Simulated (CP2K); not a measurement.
# doublet InCl+ at 3 levels

We compute a comparison of 3 runs (UPBE0/TZV2P-MOLOPT-PBE0-GTH, PM6, GFN1-xTB) of doublet InCl+. 

The results are computed with CP2K 2026.2.

9 further runs of the same task are left out: 7 that didn't finish, 2 set aside as unsound or not needed.

**Experimental background.**

These values, all taken from reference works, describe free InCl in the gas phase, not solid indium(I) chloride. In the ¹Σ ground state the bond length is 2.4012 Å [4]. Microwave spectroscopy gives Bₑ = 0.1090580 cm⁻¹ for ¹¹⁵In³⁵Cl in the X ¹Σ⁺ state [3], which corresponds to the same bond length. The harmonic wavenumber ωₑ of that state, from electronic band spectra, is 317.4 cm⁻¹ [3], to be compared with a computed harmonic value. In the excited A ³Π₀⁺ state the bond is shorter and stiffer: band spectra give rₑ = 2.333 Å, Bₑ = 0.1155 cm⁻¹ and ωₑ = 340.3 cm⁻¹ [3].

The dissociation energy D₀ of ¹¹⁵In³⁵Cl is given as 428 kJ/mol [1] and, from thermochemical data with spectroscopic evidence, as 4.44 eV [3], which is the same energy in other units. Another compilation gives 435 kJ/mol for the bond strength [2]. The difference of 7 kJ/mol is smaller than the effect of spin-orbit coupling, which lowers the separated atoms, chiefly indium, more than the molecule. A calculation that omits it overestimates the dissociation energy by roughly 20 kJ/mol (0.2 eV), before any other error.

The first ionisation energy is listed as 9.51 eV, a value that its source marks as less certain [6], while photoelectron spectroscopy gives a vertical value of 9.75 eV [3]. The latter is the one to set beside an energy difference computed at the geometry of the neutral molecule. In the ultraviolet, molecular absorption spectrometry uses a wavelength of 267.2 nm [5].

Microwave spectroscopy gives nuclear quadrupole coupling constants e²Qq of −657 MHz at indium and −13.7 MHz at chlorine [7]. A second compilation lists 657.48 MHz for ¹¹⁵In [8], which matches the microwave result in magnitude but not in sign, and is best read as a magnitude. The chlorine coupling is far weaker than in a free chlorine atom, as expected for a strongly ionic bond.

Sources

[1] a printed reference work, on Group 13 diatomic hydrides and halides
[2] a printed reference work, on melting points, boiling points and bond dissociation energies
[3] a printed reference work, on spectroscopic constants of diatomic indium halides
[4] a printed reference work, on bond properties of heteronuclear diatomic molecules
[5] a printed reference work, on molecular absorption spectrometry of diatomic metal halides
[6] a printed reference work, on gas-phase ionization energies and ion thermochemistry of chlorine compounds
[7] a printed reference work, on nuclear quadrupole coupling in group III compounds
[8] a printed reference work, on nuclear quadrupole resonance data for metal compounds

This is context; the session makes no direct comparison.

## Step 1: Starting point

InCl+: 2 atoms, total charge +1, spin state doublet. SMILES of the parent species: `[Cl][In]`. The shape is that of a PBE0-D4/def2-TZVP optimisation. That shape belongs to the parent species and isn't relaxed for this state.

Bond lengths: Cl1–In2 2.414 Å.

## Step 2: The energy at UPBE0/TZV2P-MOLOPT-PBE0-GTH (core potential) (run 1)

File calc.inp:

```
&GLOBAL
  PROJECT_NAME calc
  RUN_TYPE ENERGY
  PRINT_LEVEL MEDIUM
&END GLOBAL
&FORCE_EVAL
  METHOD QUICKSTEP
  &DFT
    BASIS_SET_FILE_NAME BASIS_MOLOPT_UZH
    BASIS_SET_FILE_NAME BASIS_ADMM_UZH
    POTENTIAL_FILE_NAME POTENTIAL_UZH
    CHARGE 1
    MULTIPLICITY 2
    UKS T
    &QS
      METHOD GPW
      EPS_DEFAULT 1.0E-10
    &END QS
    &MGRID
      CUTOFF 400
      REL_CUTOFF 50
      NGRIDS 4
    &END MGRID
    &POISSON
      PERIODIC NONE
      POISSON_SOLVER MULTIPOLE
    &END POISSON
    &SCF
      SCF_GUESS ATOMIC
      EPS_SCF 1.0E-06
      MAX_SCF 100
      ADDED_MOS 5
      &DIAGONALIZATION
        ALGORITHM STANDARD
      &END DIAGONALIZATION
      &MIXING
        METHOD DIRECT_P_MIXING
        ALPHA 0.4
      &END MIXING
    &END SCF
    &XC
      &XC_FUNCTIONAL
        &PBE
          SCALE_X 0.75
          SCALE_C 1.0
        &END PBE
      &END XC_FUNCTIONAL
      &HF
        FRACTION 0.25
        &SCREENING
          EPS_SCHWARZ 1.0E-09
          SCREEN_ON_INITIAL_P F
        &END SCREENING
        &INTERACTION_POTENTIAL
          POTENTIAL_TYPE COULOMB
        &END INTERACTION_POTENTIAL
        &MEMORY
          MAX_MEMORY 1050
        &END MEMORY
      &END HF
    &END XC
    &AUXILIARY_DENSITY_MATRIX_METHOD
      ADMM_TYPE ADMMS
      EXCH_CORRECTION_FUNC PBEX
    &END AUXILIARY_DENSITY_MATRIX_METHOD
    &PRINT
      &MOMENTS
        PERIODIC F
        REFERENCE COM
        MAX_MOMENT 1
      &END MOMENTS
      &MO ON
        ENERGIES T
        OCCUPATION_NUMBERS T
        NDIGITS 6
        &EACH
          QS_SCF 0
        &END EACH
        ADD_LAST NUMERIC
      &END MO
      &HIRSHFELD OFF
      &END HIRSHFELD
    &END PRINT
  &END DFT
  &SUBSYS
    &CELL
      ABC [angstrom] 7 7 9.4
      PERIODIC NONE
    &END CELL
    &COORD
      Cl     3.500000     3.500000     3.493240
      In     3.500000     3.500000     5.906760
    &END COORD
    &KIND Cl
      BASIS_SET ORB TZV2P-MOLOPT-PBE0-GTH-q7
      BASIS_SET AUX_FIT admm-tzp-q7
      POTENTIAL GTH-PBE0-q7
    &END KIND
    &KIND In
      BASIS_SET ORB TZV2P-MOLOPT-PBE0-GTH-q13
      BASIS_SET AUX_FIT admm-tzp-q13
      POTENTIAL GTH-PBE0-q13
    &END KIND
  &END SUBSYS
&END FORCE_EVAL
```

On the command line:

```
OMP_NUM_THREADS=1 cp2k.psmp calc.inp > calc.out
```

What it wrote:

```text
CP2K| version string:                                       CP2K version 2026.2
[...]
 GLOBAL| Method name                                                        CP2K
[...]
 GLOBAL| Run type                                                         ENERGY
[...]
 DFT| Spin unrestricted (spin-polarized) Kohn-Sham calculation               UKS
 DFT| Multiplicity                                                             2
[...]
 DFT| Charge                                                                   1
[...]
 FUNCTIONAL| PBE:
 QS| Method:                                                                 GPW
[...]
 QS| Density cutoff [a.u.]:                                                200.0
[...]
 QS| Relative density cutoff [a.u.]:                                        25.0
[...]
                             - Atoms:                                          2
[...]
                             - Spherical basis functions:                     70
[...]
 Number of electrons:                                                         10
[...]
     1 P_Mix/Diag. 0.40E+00    4.5     0.61183573       -70.1975423476 -7.02E+01
[...]
    24 DIIS/Diag.  0.17E-06    3.4     0.00000047       -71.5071149191 -1.44E-12
  *** SCF run converged in    24 steps ***
[...]
  Overlap energy of the core charge distribution:               0.00000000025325
  Self energy of the core charge distribution:               -123.08329376938853
  Core Hamiltonian energy:                                     35.11563932649412
  Hartree energy:                                              26.21392436326801
  Exchange-correlation energy:                                 -7.75179610349002
  Hartree-Fock Exchange energy:                                -2.00158873624069
  Total energy:                                               -71.50711491910386
[...]
  Ideal and single determinant S**2 :                    0.750000       0.760705
[...]
                     Mulliken Population Analysis
 #  Atom  Element  Kind  Atomic population (alpha,beta) Net charge  Spin moment
       1     Cl       1         3.782115     3.312906    -0.095020     0.469209
       2     In       2         6.217885     5.687094     1.095020     0.530791
 # Total charge and spin       10.000000     9.000000     1.000000     1.000000
[...]
  Dipole moment [Debye]
    X= -0.2151719E-06 Y=  0.4479195E-06 Z=  0.3146918E+01  Total=      3.1469181
 ENERGY| Total FORCE_EVAL ( QS ) energy [hartree]            -71.507114919103856
[...]
```

It took 85 s on 1 thread of Arm Neoverse V1, shared host; peak memory 0.71 GiB.

## Step 3: A single-point energy at PM6 (run 2)

File job.inp:

```
&GLOBAL
 PROJECT_NAME job
 RUN_TYPE ENERGY
 PRINT_LEVEL MEDIUM
&END GLOBAL

&FORCE_EVAL
 METHOD QS
 &DFT
  CHARGE 1
  MULTIPLICITY 2
  LSD T
  # Quickstep
  &QS
   METHOD PM6
   EPS_DEFAULT 1.0E-10
   &SE
    &COULOMB
     CUTOFF [angstrom] 50
     RC_RANGE [angstrom] 0
    &END COULOMB
    &EXCHANGE
     CUTOFF [angstrom] 50
     RC_RANGE [angstrom] 0
    &END EXCHANGE
   &END SE
  &END QS
  # cluster boundary conditions
  &POISSON
   PERIODIC NONE
   POISSON_SOLVER ANALYTIC
  &END POISSON
  &SCF
   SCF_GUESS ATOMIC
   EPS_SCF 1.0E-06
   MAX_SCF 30
   &OT
    MINIMIZER DIIS
    PRECONDITIONER FULL_ALL
   &END OT
   &OUTER_SCF
    EPS_SCF 1.0E-06
    MAX_SCF 10
   &END OUTER_SCF
  &END SCF
  # extra output
  &PRINT
   &MOMENTS
    PERIODIC F
    REFERENCE COM
    MAX_MOMENT 1
   &END MOMENTS
   &MO_CUBES
    NLUMO 5
    NHOMO -1
    WRITE_CUBE F
   &END MO_CUBES
   &HIRSHFELD OFF
   &END HIRSHFELD
  &END PRINT
 &END DFT
 &SUBSYS
  &CELL
   ABC 10 10 12.4
   PERIODIC NONE
  &END CELL
  &COORD
   Cl     0.000000     0.000000    -0.013930
   In     0.000000     0.000000     2.399590
  &END COORD
  &TOPOLOGY
   &CENTER_COORDINATES
   &END CENTER_COORDINATES
  &END TOPOLOGY
 &END SUBSYS
&END FORCE_EVAL
```

On the command line:

```
OMP_NUM_THREADS=1 cp2k.psmp -i job.inp > job.out 2>&1
```

What it wrote:

```text
CP2K| version string:                                       CP2K version 2026.2
[...]
 GLOBAL| Method name                                                        CP2K
[...]
 GLOBAL| Run type                                                         ENERGY
[...]
                             - Atoms:                                          2
[...]
                             - Spherical basis functions:                     13
[...]
 Number of electrons:                                                          5
[...]
     1 OT DIIS     0.15E+00    0.0     0.14387154       -10.4093787949 -1.04E+01
[...]
    30 OT DIIS     0.15E+00    0.0     0.00000075       -11.0674497791 -1.25E-10
  *** SCF run converged in    30 steps ***
  Core-core repulsion energy [eV]:                            110.87452658951591
  Core Hamiltonian energy [eV]:                              -453.71969581832491
  Two-electron integral energy [eV]:                           83.36908995576304
  Electronic energy [eV]:                                    -412.03515084044341
  Total energy [eV]:                                         -301.16062425092753
  Atomic reference energy [eV]:                               309.28807412891075
  Heat of formation [kcal/mol]:                               187.42346151212004
[...]
 SE_DIPOLE| Moment [Debye]         -0.00000850       0.00000385      -2.59190910
 SE_DIPOLE| Derivative [a.u.]       0.00000000       0.00000000       0.00000000
 *** WARNING in qs_scf_post_se.F:140 :: Printing of MO cube files not ***
 *** implemented for Semi-Empirical method.                           ***
 ENERGY| Total FORCE_EVAL ( QS ) energy [hartree]            -11.067449779051426
[...]
```

It took 0.75 s on 1 thread of Arm Neoverse V1, shared host.

## Step 4: A single-point energy at GFN1-xTB (run 3)

File run.inp:

```
&GLOBAL
    PROJECT_NAME run
    RUN_TYPE ENERGY
    PRINT_LEVEL MEDIUM
&END GLOBAL
&FORCE_EVAL
    METHOD QUICKSTEP
    &DFT
        CHARGE 1
        MULTIPLICITY 2
        UNRESTRICTED_KOHN_SHAM T
        &QS
            METHOD XTB
            EPS_DEFAULT 1.0E-10
            &XTB
                GFN_TYPE 1
                CHECK_ATOMIC_CHARGES F
            &END XTB
        &END QS
        # cluster boundary conditions
        &POISSON
            PERIODIC NONE
            POISSON_SOLVER ANALYTIC
        &END POISSON
        &SCF
            SCF_GUESS ATOMIC
            EPS_SCF 1.0E-07
            MAX_SCF 150
            &DIAGONALIZATION
                ALGORITHM STANDARD
            &END DIAGONALIZATION
            &MIXING
                METHOD BROYDEN_MIXING
                ALPHA 0.2
                NBUFFER 8
            &END MIXING
        &END SCF
        # extra output
        &PRINT
            &MOMENTS
                PERIODIC F
                REFERENCE COM
                MAX_MOMENT 1
            &END MOMENTS
            &MO ON
                ENERGIES T
                OCCUPATION_NUMBERS T
                NDIGITS 6
                &EACH
                    QS_SCF 0
                &END EACH
                ADD_LAST NUMERIC
            &END MO
            &HIRSHFELD OFF
            &END HIRSHFELD
        &END PRINT
    &END DFT
    &SUBSYS
        &CELL
            ABC 16 16 18.4
            PERIODIC NONE
        &END CELL
        &COORD
            Cl     8.000000     8.000000     7.993240
            In     8.000000     8.000000    10.406760
        &END COORD
    &END SUBSYS
&END FORCE_EVAL
```

On the command line:

```
OMP_NUM_THREADS=1 cp2k.psmp -i run.inp > run.out 2>&1
```

What it wrote:

```text
CP2K| version string:                                       CP2K version 2026.2
[...]
 GLOBAL| Method name                                                        CP2K
[...]
 GLOBAL| Run type                                                         ENERGY
[...]
                             - Atoms:                                          2
[...]
                             - Spherical basis functions:                     18
[...]
 Number of electrons:                                                          5
[...]
     1 NoMix/Diag. 0.20E+00    0.0     0.05808600        -5.3395398082 -5.34E+00
[...]
    14 Broy./Diag. 0.20E+00    0.0     5.3827E-09        -5.3410592351  2.15E-08
  *** SCF run converged in    14 steps ***
[...]
 TB_DIPOLE| Moment [Debye]         -0.00000000      -0.00000000       0.36045029
 TB_DIPOLE| Derivative [a.u.]       0.00000000       0.00000000       0.00000000
[...]
 ENERGY| Total FORCE_EVAL ( QS ) energy [hartree]             -5.341059235083733
[...]
```

It took 0.36 s on 1 thread of Arm Neoverse V1, shared host.

## Step 5: All runs side by side

| run | level | core potential | scheme | energy (Eh) | HOMO energy (eV) | wall time |
| --- | --- | --- | --- | --- | --- | --- |
| 1 | UPBE0/TZV2P-MOLOPT-PBE0-GTH (core potential) | GTH-PBE0 | GPW | -71.507115 | -14.68 | 85 s |
| 2 | PM6 | – | – | -11.067450 | – | 0.75 s |
| 3 | GFN1-xTB | – | – | -5.341059 | -17.23 | 0.36 s |

## Step 6: What came out

```
                                 quantity         value
                      run 3: total energy   -5.34106 Eh
run 3: HOMO energy (highest over α and β)     -17.23 eV
                 run 3: dispersion energy  -1.14 kJ/mol
```

What this shows: Force-field and semi-empirical energies have zeros of their own, so their totals don't compare. All runs together took 86 s, the longest 85 s.
